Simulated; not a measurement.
# SiC (6H silicon carbide): the structure under pressure, part 4 of 4

The task, for SiC (6H silicon carbide): follow the structure under pressure.

DFT PBE, scalar-relativistic, plane waves, PAW.

### Step 5. Relaxing cell and atoms: 60 GPa

It takes the final geometry of step 4.

Contents of input.yaml:

```yaml
crystal:
  lattice:
    - [2.9520856204, 0.0, 0.0]
    - [-1.4760428102, 2.5565811414, 0.0]
    - [0.0, 0.0, 14.4760178742]
  atoms:
    - { symbol: Si, position: [0.0, 0.0, 2.55934e-05] }
    - { symbol: C, position: [0.0, 0.0, 0.1252990916] }
    - { symbol: Si, position: [0.3333333333, 0.6666666667, 0.1666302804] }
    - { symbol: C, position: [0.3333333333, 0.6666666667, 0.2916729625] }
    - { symbol: Si, position: [0.6666666667, 0.3333333333, 0.3331629137] }
    - { symbol: C, position: [0.6666666667, 0.3333333333, 0.4582091585] }
    - { symbol: Si, position: [0.0, 0.0, 0.5000255934] }
    - { symbol: C, position: [0.0, 0.0, 0.6252990916] }
    - { symbol: Si, position: [0.6666666667, 0.3333333333, 0.6666302804] }
    - { symbol: C, position: [0.6666666667, 0.3333333333, 0.7916729625] }
    - { symbol: Si, position: [0.3333333333, 0.6666666667, 0.8331629137] }
    - { symbol: C, position: [0.3333333333, 0.6666666667, 0.9582091585] }
scf:
  occupations: { method: fixed }
output:
  forces: true
  stress: true
  eigenvalues: true
  write_density: true
  write_potential: true
  elf: true
  volumetric_format: npy
hamiltonian:
  xc: pbe
kpoints:
  mp_grid: { grid: [8, 8, 2] }
basis:
  ecutwfc: 600
relax:
  f_tol: 0.002
  max_steps: 60
  cell: { stress_tol: 0.05, p_target: 60.0 }
```

On the command line:

```bash
dft run input.yaml --threads 4 --pin off --max-ram 9216MiB --backend cpu --events-out ev --progress --plain --runs-dir out
```

Standard output:

```text
Warning: RAYON_NUM_THREADS=4 ignored (pool sized by the plan → 4); use --threads N
Engine: dft, x86_64-unknown-linux-gnu
Pseudopotentials: kind: paw
Pseudopotential: Si, paw, valence charge 4, recommended cutoff 420 eV (normal), Si.paw
Pseudopotential: C, paw, valence charge 4, recommended cutoff 420 eV (normal), C.paw
Functional definition: PBE
  parameter kappa = 0.804
  parameter beta = 0.06672455060314922
  exchange = pbe_x(kappa = kappa, mu = beta*pi^2/3)
  correlation = pbe_c(beta = beta)
Crystal: 12 atoms, lattice volume = 109.254 Å³
Basis set: ecut = 600 eV, 3615 PW (Γ), exchange–correlation on 48×48×240 points (8 copies of the dense FFT grid, shifted against one another)
Bands: 36, of which v1, the nominal top of the filled ones, is band 24 counted from 1 (23 counted from 0)
Symmetry: 12 space group operations
Space group: P63mc (ITA 186), of the structure as read, at distance tolerance 4.8e-5 Å
k-points: 20 of 128
Non-local potential: Si, projectors of the file, l = 0: 2, l = 1: 2, l = 2: 2
Non-local potential: C, projectors of the file, l = 0: 2, l = 1: 2, l = 2: 1
PAW form: soft (Blöchl's): semilocal exchange-correlation on the pseudo side does not see the compensation charge
PAW one-centre angular grid: Si, 110 points (default); XC on 64 Gauss nodes
PAW one-centre angular grid: C, 110 points (default); XC on 64 Gauss nodes
Initial density: superposition of atomic densities (neutral atoms: chi_scale 0, normalization atom), corrected by the library's trained network
Initial wavefunctions: pseudopotential atomic-orbital guess
Functional: x = pbe(κ = 0.804, μ = 0.2195149727645171), c = pbe(β = 0.06672455060314922)
SCF iter   1: F=—  HF=-5321.124763 eV  |F-HF|=—  |Δ(HF+E_count)|=         —  Δρ=2.10e-3  dr2=4.06e-3  ethr=1.77e-3  ⟨swp⟩=4.9  Hψ=2968  notcnv=0  defer=195
preconditioner: auto → none  [insulator: Δε(μ)=1.980 eV  Ē_g=12.925 eV  n_scr=10 (ndim 8)  ℏωp=24.6 eV  f_vac=0.000  ε∞_Penn≈4.6]
SCF iter   2: F=—  HF=-5321.124390 eV  |F-HF|=—  |Δ(HF+E_count)|=   3.73e-4  Δρ=1.07e-3  dr2=1.53e-3  ethr=8.46e-6  ⟨swp⟩=3.0  Hψ=1362  notcnv=0  defer=200
SCF iter   3: F=—  HF=-5321.124370 eV  |F-HF|=—  |Δ(HF+E_count)|=   2.06e-5  Δρ=6.05e-4  dr2=4.69e-4  ethr=3.18e-6  ⟨swp⟩=2.4  Hψ=962  notcnv=0  defer=200
SCF iter   4: F=—  HF=-5321.124387 eV  |F-HF|=—  |Δ(HF+E_count)|=   1.72e-5  Δρ=3.00e-4  dr2=6.62e-5  ethr=9.78e-7  ⟨swp⟩=2.0  Hψ=829  notcnv=0  defer=194
SCF iter   5: F=—  HF=-5321.124486 eV  |F-HF|=—  |Δ(HF+E_count)|=   9.87e-5  Δρ=8.30e-5  dr2=4.52e-6  ethr=1.38e-7  ⟨swp⟩=2.2  Hψ=959  notcnv=0  defer=160
SCF iter   6: F=—  HF=-5321.124489 eV  |F-HF|=—  |Δ(HF+E_count)|=   3.33e-6  Δρ=1.90e-5  dr2=6.14e-7  ethr=9.42e-9  ⟨swp⟩=2.1  Hψ=981  notcnv=0  defer=161
SCF iter   7: F=-5321.124489 eV  HF=-5321.124489 eV  |F-HF|=2.19e-8  |Δ(HF+E_count)|=   7.43e-8  Δρ=8.83e-6  dr2=4.41e-8  ethr=2.08e-10  ⟨swp⟩=17.1  Hψ=6576  notcnv=0
SCF 1 converged in 7 iterations: F = -5321.124489 eV  dr2 = 4.41e-8
relax step   1: F+E_penalty+E_count = -5321.12448896 eV  Δ(F+E_penalty+E_count) = +0.000e0 eV  max|allowed force component| = 1.765e-3 eV/Å  Δτ_max = 0.0000 Å  P = +39.986 GPa  Ω = 109.254 Å³  (7 SCF iters, dr2 threshold 1.00e-7 eV, accepted)
Crystal: 12 atoms, lattice volume = 105.540 Å³
Basis set: ecut = 600 eV, 3507 PW (Γ), exchange–correlation on 48×48×240 points (8 copies of the dense FFT grid, shifted against one another)
Initial density: handed on by an earlier stage of this run
Initial wavefunctions: those handed on with the density
iter 1 solved again at ethr=2.58e-4 eV; its pass at ethr=3.10e-3 eV (dr2=1.24e-1 eV) is discarded
SCF iter   1: F=—  HF=-5320.091563 eV  |F-HF|=—  |Δ(HF+E_count)|=         —  Δρ=1.02e-2  dr2=1.24e-1  ethr=2.58e-4  ⟨swp⟩=1.0  Hψ=2661  notcnv=0  defer=179
preconditioner: auto → none  [insulator: Δε(μ)=2.082 eV  Ē_g=13.212 eV  n_scr=10 (ndim 8)  ℏωp=25.0 eV  f_vac=0.000  ε∞_Penn≈4.6]
SCF iter   2: F=—  HF=-5320.051035 eV  |F-HF|=—  |Δ(HF+E_count)|=   4.05e-2  Δρ=1.85e-3  dr2=2.43e-3  ethr=2.58e-4  ⟨swp⟩=2.0  Hψ=1093  notcnv=0  defer=200
SCF iter   3: F=—  HF=-5320.050286 eV  |F-HF|=—  |Δ(HF+E_count)|=   7.49e-4  Δρ=6.62e-4  dr2=3.58e-4  ethr=5.06e-6  ⟨swp⟩=2.0  Hψ=966  notcnv=0  defer=200
SCF iter   4: F=—  HF=-5320.050354 eV  |F-HF|=—  |Δ(HF+E_count)|=   6.86e-5  Δρ=1.86e-4  dr2=1.29e-4  ethr=7.45e-7  ⟨swp⟩=2.6  Hψ=984  notcnv=0  defer=174
SCF iter   5: F=—  HF=-5320.050327 eV  |F-HF|=—  |Δ(HF+E_count)|=   2.72e-5  Δρ=6.55e-5  dr2=2.29e-6  ethr=2.69e-7  ⟨swp⟩=2.0  Hψ=856  notcnv=0  defer=165
SCF iter   6: F=-5320.050329 eV  HF=-5320.050329 eV  |F-HF|=1.33e-8  |Δ(HF+E_count)|=   1.72e-6  Δρ=8.16e-6  dr2=4.98e-8  ethr=2.50e-9  ⟨swp⟩=18.8  Hψ=6977  notcnv=0
SCF 2 converged in 6 iterations: F = -5320.050329 eV  dr2 = 4.98e-8
relax step   2: F+E_penalty+E_count = -5320.05032898 eV  Δ(F+E_penalty+E_count) = +1.074e0 eV  max|allowed force component| = 1.175e-2 eV/Å  Δτ_max = 0.0001 Å  P = +53.055 GPa  Ω = 105.540 Å³  energy of the carried Pulay correction = +4.436e-4 eV  (6 SCF iters, dr2 threshold 1.20e-6 eV, accepted)
Crystal: 12 atoms, lattice volume = 103.668 Å³
Basis set: ecut = 600 eV, 3459 PW (Γ), exchange–correlation on 48×48×240 points (8 copies of the dense FFT grid, shifted against one another)
iter 1 solved again at ethr=7.40e-5 eV; its pass at ethr=3.10e-3 eV (dr2=3.55e-2 eV) is discarded
SCF iter   1: F=—  HF=-5319.399497 eV  |F-HF|=—  |Δ(HF+E_count)|=         —  Δρ=5.42e-3  dr2=3.42e-2  ethr=7.40e-5  ⟨swp⟩=1.0  Hψ=2284  notcnv=0  defer=196
preconditioner: auto → none  [insulator: Δε(μ)=2.026 eV  Ē_g=13.319 eV  n_scr=10 (ndim 8)  ℏωp=25.3 eV  f_vac=0.000  ε∞_Penn≈4.6]
SCF iter   2: F=—  HF=-5319.388103 eV  |F-HF|=—  |Δ(HF+E_count)|=   1.14e-2  Δρ=9.19e-4  dr2=5.66e-4  ethr=7.12e-5  ⟨swp⟩=2.0  Hψ=1097  notcnv=0  defer=200
SCF iter   3: F=—  HF=-5319.388037 eV  |F-HF|=—  |Δ(HF+E_count)|=   6.57e-5  Δρ=3.47e-4  dr2=9.30e-5  ethr=1.18e-6  ⟨swp⟩=2.2  Hψ=962  notcnv=0  defer=200
SCF iter   4: F=—  HF=-5319.388037 eV  |F-HF|=—  |Δ(HF+E_count)|=   2.43e-7  Δρ=1.21e-4  dr2=5.65e-5  ethr=1.94e-7  ⟨swp⟩=2.5  Hψ=978  notcnv=0  defer=200
SCF iter   5: F=-5319.388025 eV  HF=-5319.388025 eV  |F-HF|=4.94e-7  |Δ(HF+E_count)|=   1.24e-5  Δρ=3.50e-5  dr2=5.53e-7  ethr=2.50e-9  ⟨swp⟩=17.4  Hψ=7359  notcnv=0
SCF 3 converged in 5 iterations: F = -5319.388025 eV  dr2 = 5.53e-7
relax step   3: F+E_penalty+E_count = -5319.38802548 eV  Δ(F+E_penalty+E_count) = +6.623e-1 eV  max|allowed force component| = 6.390e-3 eV/Å  Δτ_max = 0.0004 Å  P = +60.422 GPa  Ω = 103.668 Å³  energy of the carried Pulay correction = +6.773e-4 eV  (5 SCF iters, dr2 threshold 1.20e-6 eV, accepted)
Crystal: 12 atoms, lattice volume = 103.773 Å³
iter 1 solved again at ethr=2.41e-7 eV; its pass at ethr=3.10e-3 eV (dr2=1.16e-4 eV) is discarded
SCF iter   1: F=—  HF=-5319.427551 eV  |F-HF|=—  |Δ(HF+E_count)|=         —  Δρ=3.17e-4  dr2=1.12e-4  ethr=2.41e-7  ⟨swp⟩=1.0  Hψ=2240  notcnv=0  defer=143
preconditioner: auto → none  [insulator: Δε(μ)=1.968 eV  Ē_g=13.279 eV  n_scr=10 (ndim 8)  ℏωp=25.3 eV  f_vac=0.000  ε∞_Penn≈4.6]
SCF iter   2: F=—  HF=-5319.427598 eV  |F-HF|=—  |Δ(HF+E_count)|=   4.71e-5  Δρ=4.84e-5  dr2=1.72e-6  ethr=2.33e-7  ⟨swp⟩=2.0  Hψ=1057  notcnv=0  defer=143
SCF iter   3: F=-5319.427597 eV  HF=-5319.427597 eV  |F-HF|=1.56e-7  |Δ(HF+E_count)|=   7.19e-7  Δρ=1.67e-5  dr2=2.26e-7  ethr=1.01e-9  ⟨swp⟩=13.8  Hψ=6100  notcnv=0
SCF 4 converged in 3 iterations: F = -5319.427597 eV  dr2 = 2.26e-7
relax step   4: F+E_penalty+E_count = -5319.42759704 eV  Δ(F+E_penalty+E_count) = -3.957e-2 eV  max|allowed force component| = 3.061e-3 eV/Å  Δτ_max = 0.0001 Å  P = +59.992 GPa  Ω = 103.773 Å³  energy of the carried Pulay correction = +6.639e-4 eV  (3 SCF iters, dr2 threshold 4.85e-7 eV, accepted)
Crystal: 12 atoms, lattice volume = 103.771 Å³
iter 1 solved again at ethr=1.04e-9 eV; its pass at ethr=3.10e-3 eV (dr2=5.01e-7 eV) is discarded
SCF iter   1: F=—  HF=-5319.426779 eV  |F-HF|=—  |Δ(HF+E_count)|=         —  Δρ=2.41e-5  dr2=5.13e-7  ethr=1.04e-9  ⟨swp⟩=2.1  Hψ=2458  notcnv=0
preconditioner: auto → none  [insulator: Δε(μ)=1.972 eV  Ē_g=13.281 eV  n_scr=10 (ndim 8)  ℏωp=25.3 eV  f_vac=0.000  ε∞_Penn≈4.6]
SCF iter   2: F=—  HF=-5319.426864 eV  |F-HF|=—  |Δ(HF+E_count)|=   8.52e-5  Δρ=9.45e-6  dr2=1.32e-7  ethr=1.04e-9  ⟨swp⟩=2.3  Hψ=974  notcnv=0
SCF iter   3: F=—  HF=-5319.426864 eV  |F-HF|=—  |Δ(HF+E_count)|=   1.94e-8  Δρ=5.31e-6  dr2=9.26e-8  ethr=2.74e-10  ⟨swp⟩=2.1  Hψ=976  notcnv=0
SCF iter   4: F=—  HF=-5319.426864 eV  |F-HF|=—  |Δ(HF+E_count)|=   2.32e-8  Δρ=1.37e-6  dr2=1.10e-9  ethr=1.93e-10  ⟨swp⟩=2.1  Hψ=874  notcnv=0
SCF iter   5: F=-5319.426864 eV  HF=-5319.426864 eV  |F-HF|=2.55e-11  |Δ(HF+E_count)|=  4.08e-10  Δρ=3.33e-7  dr2=6.96e-11  ethr=1.22e-12  ⟨swp⟩=9.6  Hψ=4490  notcnv=0
SCF 5 converged in 5 iterations: F = -5319.426864 eV  dr2 = 6.96e-11
relax step   5: F+E_penalty+E_count = -5319.42686406 eV  Δ(F+E_penalty+E_count) = +7.330e-4 eV  max|allowed force component| = 3.860e-4 eV/Å  Δτ_max = 0.0001 Å  P = +59.999 GPa  Ω = 103.771 Å³  energy of the carried Pulay correction = +6.642e-4 eV  (5 SCF iters, accepted)
Initial wavefunctions: pseudopotential atomic-orbital guess (no wavefunctions were taken with the density)
iter 1 solved again at ethr=5.60e-8 eV; its pass at ethr=3.10e-3 eV (dr2=2.69e-5 eV) is discarded
SCF iter   1: F=—  HF=-5319.426048 eV  |F-HF|=—  |Δ(HF+E_count)|=         —  Δρ=5.14e-5  dr2=2.02e-7  ethr=5.60e-8  ⟨swp⟩=3.9  Hψ=4918  notcnv=0  defer=200
preconditioner: auto → none  [insulator: Δε(μ)=1.972 eV  Ē_g=13.320 eV  n_scr=10 (ndim 8)  ℏωp=25.3 eV  f_vac=0.000  ε∞_Penn≈4.6]
SCF iter   2: F=—  HF=-5319.426154 eV  |F-HF|=—  |Δ(HF+E_count)|=   1.06e-4  Δρ=2.63e-5  dr2=5.22e-8  ethr=4.21e-10  ⟨swp⟩=2.0  Hψ=1050  notcnv=0  defer=190
SCF iter   3: F=—  HF=-5319.426154 eV  |F-HF|=—  |Δ(HF+E_count)|=   4.24e-7  Δρ=1.39e-6  dr2=2.01e-9  ethr=1.09e-10  ⟨swp⟩=2.0  Hψ=1057  notcnv=0  defer=190
SCF iter   4: F=—  HF=-5319.426154 eV  |F-HF|=—  |Δ(HF+E_count)|=  3.26e-10  Δρ=4.30e-7  dr2=3.11e-10  ethr=4.19e-12  ⟨swp⟩=2.1  Hψ=980  notcnv=0  defer=190
SCF iter   5: F=-5319.426154 eV  HF=-5319.426154 eV  |F-HF|=1.73e-11  |Δ(HF+E_count)|=  4.73e-11  Δρ=2.62e-7  dr2=2.31e-11  ethr=1.00e-12  ⟨swp⟩=16.9  Hψ=5341  notcnv=0
SCF 6 converged in 5 iterations: F = -5319.426154 eV  dr2 = 2.31e-11
relax step   6: F+E_penalty+E_count = -5319.42615425 eV  Δ(F+E_penalty+E_count) = +7.098e-4 eV  max|allowed force component| = 3.889e-4 eV/Å  Δτ_max = 0.0000 Å  P = +60.002 GPa  Ω = 103.771 Å³  stress off target by 2.03e-3 GPa  SCF on the basis re-selected at this cell (its energy is not comparable with the rows above)  (5 SCF iters)
basis re-selected at this cell: Δ(F+E_penalty+E_count) = +7.098e-4 eV, ΔP = +0.003 GPa vs the last step (what re-selecting the basis moved, of the pressure what is left beyond the Pulay correction that the steps carried, after the strain that the cell walked since its last selection, with what the two solves' SCF thresholds leave and, on support functions, any second-order correction that the steps lacked; it is no measure of the basis error at this ecutwfc). This SCF's stress stands 2.03e-3 GPa from its target on what of the cell is left free (relax.cell.stress_tol is 5.00e-2 GPa) and its largest allowed force component is 3.89e-4 eV/Å (relax.f_tol is 2.00e-3 eV/Å): within both
SCF converged after 5 iterations
Free energy (F): -5319.426154 eV
Harris-Foulkes:  -5319.426154 eV  (|F-HF|=1.73e-11)
Internal energy: -5319.426154 eV  (E = F + TS)
E sigma→0 (E₀):  -5319.426154 eV
Fermi energy:    11.939526 eV
--- Per-component energies (eV) ---
  E_band       = 264.627195
  E_kinetic    = 877.508480
  E_local      = -563.491496  (includes V_loc(G=0)·N_el)
  E_nonlocal   = 328.112526
  E_hartree    = 183.139638
  E_xc         = -653.513819
  E_vxc        = -682.736578  (∫ρ·V_xc dr)
  E_paw        = -3678.117096  (= ΣΔE_a)
  E_vpaw       = -61.045021  (= ΣTr[D̂ρ^β])
  E_aug_tail   = 0.000019  (compensation charges beyond the density's cutoff)
  E_ewald      = -1813.064406
  E_smearing   = -0.000000  (= −TS)
  E_closure    = 0.000000  (closes the sum)
  Σ components = -5319.426154   (vs F -5319.426154, Δ=0.00e0)
--- Forces (eV/Å), atoms counted from 1 ---
  atom   1  Si    -0.00000000    -0.00000000     0.00016471
  atom   2  C     -0.00000000     0.00000000    -0.00038876
  atom   3  Si     0.00000000     0.00000000     0.00012507
  atom   4  C      0.00000000    -0.00000000    -0.00001106
  atom   5  Si     0.00000000     0.00000000    -0.00013789
  atom   6  C      0.00000000    -0.00000000     0.00024858
  atom   7  Si    -0.00000000     0.00000000     0.00016471
  atom   8  C     -0.00000000    -0.00000000    -0.00038876
  atom   9  Si     0.00000000    -0.00000000     0.00012507
  atom  10  C      0.00000000     0.00000000    -0.00001106
  atom  11  Si     0.00000000    -0.00000000    -0.00013789
  atom  12  C      0.00000000     0.00000000     0.00024858
  max |Σ_I F_I| component: 1.28e-6 eV/Å
--- Stress (GPa, compression-positive) ---
       60.002027      -0.000000      -0.000000
        0.000000      60.002027      -0.000000
       -0.000000      -0.000000      60.001638
  P = ⅓ Tr σ = 60.0019 GPa (600.019 kbar)
--- Band table (eV; the first three rows and the last of 20) ---
  k-point 0: bands = ["-5.0011", "-4.4036", "-4.3554", "-2.6124", "-2.5821", "-0.7071", "2.2934", "5.1125", "5.1551", "9.3797", "9.4139", "10.7451", "10.7451", "10.9322", "10.9322", "11.0680", "11.0680", "11.5438", "11.5438", "11.6318", "11.6318", "11.9138", "11.9395", "11.9395", "18.7446", "18.8837", "19.3730", "19.8307", "19.8307", "19.8319", "20.1539", "20.1539", "20.1918", "20.2883", "20.5090", "20.5090"]
  k-point 1: bands = ["-4.8450", "-4.8450", "-3.6186", "-3.6186", "-1.4300", "-1.4300", "3.2583", "3.2583", "7.2667", "7.2667", "10.8063", "10.8063", "10.8063", "10.8063", "11.1638", "11.1638", "11.2823", "11.2823", "11.2823", "11.2823", "11.8417", "11.8417", "11.8417", "11.8417", "18.8021", "18.8021", "19.5713", "19.5713", "19.9389", "19.9389", "19.9389", "19.9389", "20.3852", "20.3852", "20.6301", "20.6301"]
  k-point 2: bands = ["-4.6899", "-4.0968", "-4.0474", "-2.3199", "-2.2890", "-0.4488", "2.5925", "5.3244", "5.3696", "9.1326", "9.2452", "9.2861", "9.7238", "9.7997", "10.1823", "10.4906", "10.5720", "10.5860", "10.6665", "11.0493", "11.3200", "11.3735", "11.7436", "11.8419", "17.9674", "18.4145", "18.5646", "19.2403", "19.7249", "20.0446", "20.2748", "20.6206", "20.6215", "20.6645", "20.7924", "20.8648"]
  k-point 19: bands = ["-0.0516", "-0.0516", "0.3569", "0.3569", "0.8127", "0.8127", "3.4379", "3.4379", "4.2229", "4.2229", "4.6446", "4.6446", "5.6465", "5.6465", "6.1091", "6.1091", "7.2126", "7.2126", "8.2670", "8.2670", "8.9954", "8.9954", "9.7950", "9.7950", "15.6756", "15.6756", "16.5210", "16.5210", "18.4343", "18.4343", "19.7560", "19.7560", "21.2421", "21.2421", "22.1359", "22.1359"]
--- Relaxed structure (5 steps of the walk, 5 accepted, 1 SCFs on fresh bases) ---
  F+E_penalty+E_count = -5319.42615425 eV   max|allowed force component| = 3.889e-4 eV/Å   (the final SCF, on the basis selected at the relaxed cell)
  cell:  # Å, volume = 103.7711 Å³
    - [2.9021651524800043, 1.847428429213835e-18, -1.8434099166619796e-33]
    - [-1.4510825762400021, 2.513348748025623, 4.1446251273645645e-33]
    - [-9.039451538512347e-33, 1.8249000283394554e-32, 14.22661466462008]
  atoms:
    - { symbol: Si, position: [1.5651909323203517e-32, 2.0084413284560935e-32, 4.264451501391416e-5] }
    - { symbol: C, position: [2.0076809585011795e-32, 2.9978048001106473e-32, 0.1253104300744904] }
    - { symbol: Si, position: [0.33333333333333326, 0.6666666666666665, 0.16659612656335906] }
    - { symbol: C, position: [0.33333333333333326, 0.6666666666666665, 0.2916751611242776] }
    - { symbol: Si, position: [0.6666666666666666, 0.33333333333333326, 0.3331471149495474] }
    - { symbol: C, position: [0.6666666666666666, 0.33333333333333326, 0.4582285228733115] }
    - { symbol: Si, position: [-1.0615830724321687e-32, -1.9490125581621227e-32, 0.5000426445150138] }
    - { symbol: C, position: [-1.694061655976314e-32, -3.274860053171271e-32, 0.6253104300744904] }
    - { symbol: Si, position: [0.6666666666666666, 0.33333333333333326, 0.6665961265633592] }
    - { symbol: C, position: [0.6666666666666666, 0.33333333333333326, 0.7916751611242775] }
    - { symbol: Si, position: [0.33333333333333326, 0.6666666666666665, 0.8331471149495473] }
    - { symbol: C, position: [0.33333333333333326, 0.6666666666666665, 0.9582285228733114] }
```

It took 18 s on 4 threads of Intel Xeon Platinum 8259CL at 2.50GHz (Skylake/Cascade Lake), shared host; peak memory 0.58 GiB.

Step by step:

| step | E - E(step 1) (eV/cell) | largest force component (eV/Å) | pressure (GPa) | volume (Å³) |
| --- | --- | --- | --- | --- |
| 1 | 0.0000 | 0.0018 | 39.99 | 109.25 |
| 2 | 1.0742 | 0.0118 | 53.06 | 105.54 |
| 3 | 1.7365 | 0.0064 | 60.42 | 103.67 |
| 4 | 1.6969 | 0.0031 | 59.99 | 103.77 |
| 5 | 1.6976 | 0.0004 | 60.00 | 103.77 |
| 6 | 1.6983 | 0.0004 | 60.00 | 103.77 |

Step 1 is the start. Step 6 repeats the geometry before it on a plane-wave basis chosen anew for that cell, so its energy need not be comparable with the rows above.

«Before» is this run's own start.

|  | before | after | change |
| --- | --- | --- | --- |
| a (Å) | 2.952 | 2.902 | -1.7 % |
| b (Å) | 2.952 | 2.902 | -1.7 % |
| c (Å) | 14.476 | 14.227 | -1.7 % |
| volume (Å³/atom) | 9.10 | 8.65 | -5.0 % |
| shortest distance (Å) | 1.806 | 1.776 | -1.7 % |
| space group (0.01 Å) | P6_3mc | P6_3mc | same |

Forces and stress were held to the start's 12 operations: a distortion of lower symmetry was not tested.

Density in a lattice plane of the grid's cell (edges 2.90 and 14.23 Å, at 0.000 of the third edge), which holds Si and C.

Ten even steps from ' ' (0.06 e/Å³) to '@' (1.91 e/Å³):
```
....::::::..
      ..    
    ..::..  
    --++--  
    ..::..  
............
@@##--..--##
@@**..  ..**
--::      ::
  ..::::::..
....::::::..
      ..    
    ..::..  
    --++--  
    ..::..  
............
@@##--..--##
@@**..  ..**
--::      ::
  ..::::::..
```
Columns run along the first of these edges and rows up along the second, over one cell in 6 and 20 even steps from the bottom left corner. Atoms in the plane (fractional): Si at (0.00, 0.00), C at (0.00, 0.13), Si at (1.00, 0.50), C at (1.00, 0.63).

ELF in the same plane.

Ten even steps from ' ' (0.02) to '@' (0.91):
```
..++######++
  ..--==--..
  ::++##++::
  ::%%@@%%::
    ++##++  
====--::--==
--%%@@--@@%%
++##**::**##
@@##::..::##
++::%%##%%::
..++######++
  ..--==--..
  ::++##++::
  ::%%@@%%::
    ++##++  
====--::--==
--%%@@--@@%%
++##**::**##
@@##::..::##
++::%%##%%::
```
Columns run along the first of these edges and rows up along the second, over one cell in 6 and 20 even steps from the bottom left corner. Atoms in the plane (fractional): Si at (0.00, 0.00), C at (0.00, 0.13), Si at (1.00, 0.50), C at (1.00, 0.63).

Both are smooth fields of the valence electrons: close to the nuclei they are not physical.

The highest ELF values outside the cores: 0.92 on the C–Si line, 0.8 Å from C.

### Step 6. Results

What follows sums up all 4 parts.

```
step  volume (Å³/atom)  pressure (GPa)  energy above the lowest (meV/atom)  gap on the mesh (eV)  time
   2             10.50             0.0                                 0.0                  2.03  18 s
   3              9.69            20.0                                47.2                  2.01  17 s
   4              9.10            40.0                               155.0                  1.99  14 s
   5              8.65            60.0                               296.6                  1.97  18 s
```

```
            quantity                                                                        value
relaxed cell, step 2  a = 3.095 Å, b = 3.095 Å, c = 15.186 Å, α = 90.00°, β = 90.00°, γ = 120.00°
```

**Reading.** From 20 to 60 GPa the volume falls by 10.8 %, and the gap on the mesh goes from 2.01 eV to 1.97 eV. The space group stays P6_3mc, which the runs' symmetry holds. Measured lattice constant a of SiC: 3.0806 Å (300 K; a printed reference work, textbook). This calculation gives 3.095 Å (+0.5 %). Against the measured lattice constant c of SiC, 15.1173 Å (300 K; a printed reference work, textbook), the calculated 15.186 Å is off by +0.5 %. That is the cell relaxed with PBE, without thermal expansion or zero-point motion.

These are semilocal Kohn-Sham gaps, which aren't the measured quantity. Such gaps usually fall short of the measured ones.
